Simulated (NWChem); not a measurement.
# One shape, several levels: GaCl (SMILES [Cl][Ga])

We compute a comparison of 6 runs (HF/3-21G, PBE0/cc-pVTZ, B3LYP/6-31G*, B3LYP/cc-pVTZ, M06-2X/cc-pVTZ, MP2/cc-pVTZ) of GaCl. 

The calculation is run with NWChem 7.3.0.

9 further runs of the same task are left out: 7 that didn't finish, 2 set aside as unsound or not needed.

**What is known from experiment.**

Q: How long is the bond?
A: Electronic spectroscopy of the gaseous diatomic gives an equilibrium length r_e of 2.2017 Å for ⁶⁹Ga³⁵Cl in its ¹Σ ground state, as compiled in a reference work [1].

Q: What is the vibrational frequency?
A: The compiled harmonic wavenumber ω_e is 365.3 cm⁻¹ for the same isotopologue and state, also from electronic spectroscopy [1]. It is the harmonic constant, not the observed fundamental.

Q: How strong is the bond?
A: The compiled dissociation energy D₀ of ⁶⁹Ga³⁵Cl is 475 kJ/mol [1]. An older compilation gives 4.9 eV [2], which is the same within rounding. A well depth calculated without spin-orbit coupling should lie above D₀ by roughly 12 kJ/mol, about 2 from zero-point energy and 10 from the spin-orbit lowering of the separated atoms.

Q: Where does the molecule absorb in the ultraviolet?
A: Molecular absorption spectrometry of the gas uses a band at 248.2 nm [2].

Q: What are the nuclear quadrupole couplings?
A: For gallium, a compiled microwave value of e²Qq is −84.7 MHz [3]; a second compilation lists the same magnitude, without the sign, for ⁶⁹Ga [4]. It is an old value and outdated: later work gives a larger magnitude, roughly 92 MHz. For chlorine, the compiled microwave value is −20 MHz [3], also old and doubtful, since later work gives a smaller magnitude.

Sources

[1] a printed reference work, on Group 13 diatomic hydrides and halides
[2] a printed reference work, on molecular absorption spectrometry of diatomic metal halides
[3] a printed reference work, on nuclear quadrupole coupling in group III compounds
[4] a printed reference work, on nuclear quadrupole resonance data for metal compounds

The runs below aren't set against these values.

### Step 1. The system as given

GaCl: 2 atoms, total charge 0, spin state singlet. As SMILES, `[Cl][Ga]`. The Cl1–Ga2 distance was set to 3.988 Å, away from the relaxed value.

### Step 2. A single-point energy at HF/3-21G (run 1)

Input file sp.nw:

```
start sp
title "ClGa hf"
memory stack 880 mb heap 220 mb global 1100 mb
charge 0
geometry units angstrom noautosym nocenter noautoz
  Cl     0.000000     0.000000    -1.796140
  Ga     0.000000     0.000000     2.192160
end
basis spherical bse
  * library 3-21G
end
scf
  singlet
  rhf
  thresh 1e-08
  maxiter 80
  noprint "final vectors analysis"
end
task scf energy
```

Launch:

```
$ nwchem sp.nw > sp.out
```

What it wrote:

```text
[...]
  functions       =    35
[...]
  wavefunction    = RHF
[...]
         Total SCF energy =  -2371.101174046451
      One-electron energy =  -3447.937820012969
      Two-electron energy =   1006.913016795483
 Nuclear repulsion energy =     69.923629171036
        Time for solution =      1.0s
[...]
```

It took 1.6 s on 1 thread of Intel Xeon at 2.60GHz (Ice Lake), shared host; peak memory 0.099 GiB.

### Step 3. A single-point energy at PBE0/cc-pVTZ (run 2)

Input file m1.xyz:

```xyz
2

Cl     0.000000     0.000000    -1.796140
Ga     0.000000     0.000000     2.192160
```

Input file m1.nw:

```
start m1
memory stack 880 mb heap 220 mb global 1100 mb
charge 0
geometry noautosym nocenter noautoz
  load m1.xyz
end
basis spherical bse
  * library cc-pVTZ
end
dft
  xc pbe0
  grid xfine
  convergence energy 1e-08
  maxiter 100
  mulliken
  print low
end
task dft energy
```

Launch:

```
$ nwchem m1.nw > m1.out
```

What it wrote:

```text
[...]
 d= 0,ls=0.0,diis     1  -2384.5781397614 -2.45D+03  4.19D-02  4.38D-01    15.8
[...]
 d= 0,ls=0.0,diis    13  -2384.6584406367 -9.77D-09  1.48D-06  1.15D-09   113.0
         Total DFT energy =    -2384.658440636712
      One electron energy =    -3457.709142453958
           Coulomb energy =     1105.926485006575
    Exchange-Corr. energy =     -102.799412360365
 Nuclear repulsion energy =       69.923629171036
[...]
      Total Density - Mulliken Population Analysis
     ---------------------------------------------
    Atom       Charge   Shell Charges
 -----------   ------   -------------------------------------------------------
    1 Cl  17    17.65   2.00  1.84  0.24  1.16  0.76  5.81  1.14  2.72  1.99  0.00  0.00  0.00
    2 Ga  31    30.35   2.00  2.00  2.03  0.54  1.24  0.19  6.00  0.00  6.00  0.15  0.19  9.55  0.45  0.02  0.00
[...]
```

Wall time 1.9 min (1 thread of Intel Xeon at 2.60GHz (Ice Lake), shared host); peak memory 0.13 GiB.

Runs 3 to 5 aren't shown in full; the table further down has their settings and results.

### Step 4. The energy at MP2/cc-pVTZ (run 6)

Input file nw.nw:

```
start nw
memory total 2200 mb
charge 0

geometry noautosym nocenter noautoz
  Cl       0.000000       0.000000      -1.796140
  Ga       0.000000       0.000000       2.192160
end

basis spherical bse
  * library cc-pVTZ
end

scf
  thresh 1e-08
  maxiter 80
end

mp2
  freeze core 14
  tight
end

task mp2
```

Launch:

```
$ nwchem nw.nw > nw.out
```

What it wrote:

```text
[...]
  functions       =    77
[...]
  wavefunction    = RHF
[...]
         Total SCF energy =  -2382.771452005069
      One-electron energy =  -3458.975285930204
      Two-electron energy =   1006.280204754099
 Nuclear repulsion energy =     69.923629171036
        Time for solution =    191.0s
[...]
          Total MP2 energy         -2383.066346048960
[...]
```

Wall time 3.8 min (1 thread of Intel Xeon at 2.60GHz (Ice Lake), shared host); peak memory 0.17 GiB.

### Step 5. All runs side by side

```
run                               level  iteration cap  module   energy (Eh)  dipole moment (D) of the reference  wall time
  1                            HF/3-21G             80     scf  -2371.101174                               15.24      1.6 s
  2                        PBE0/cc-pVTZ            100     dft  -2384.658441                                   –    1.9 min
  3  B3LYP/6-31G* (Cartesian functions)            100     dft  -2384.796069                               11.58       14 s
  4                       B3LYP/cc-pVTZ            100     dft  -2385.141299                               11.98      2 min
  5                      M06-2X/cc-pVTZ            100     dft  -2385.045667                               13.95      2 min
  6                         MP2/cc-pVTZ             80     mp2  -2383.066346                                   –    3.8 min
```

### Step 6. Results

```
                                           quantity           value
                                run 6: total energy  -2383.06635 Eh
         run 6: HOMO energy (Hartree–Fock orbitals)        -7.97 eV
         run 6: LUMO energy (Hartree–Fock orbitals)        -1.47 eV
       run 6: HOMO–LUMO gap (Hartree–Fock orbitals)         6.49 eV
run 6: correlation energy (14 core orbitals frozen)      -294.9 mEh
```

Over runs 1, 3, 4, 5 the dipole moment (its size) runs from 11.58 D (B3LYP/6-31G*) to 15.24 D (HF/3-21G). The two ends differ in method and basis. Totals of different functionals can't be ranked against each other. In all runs a closed-shell determinant meets a far-stretched bond; if it breaks into open shells, such a determinant describes it badly, and no broken-symmetry solution was shown. All runs together took 9.9 min, the longest 3.8 min.
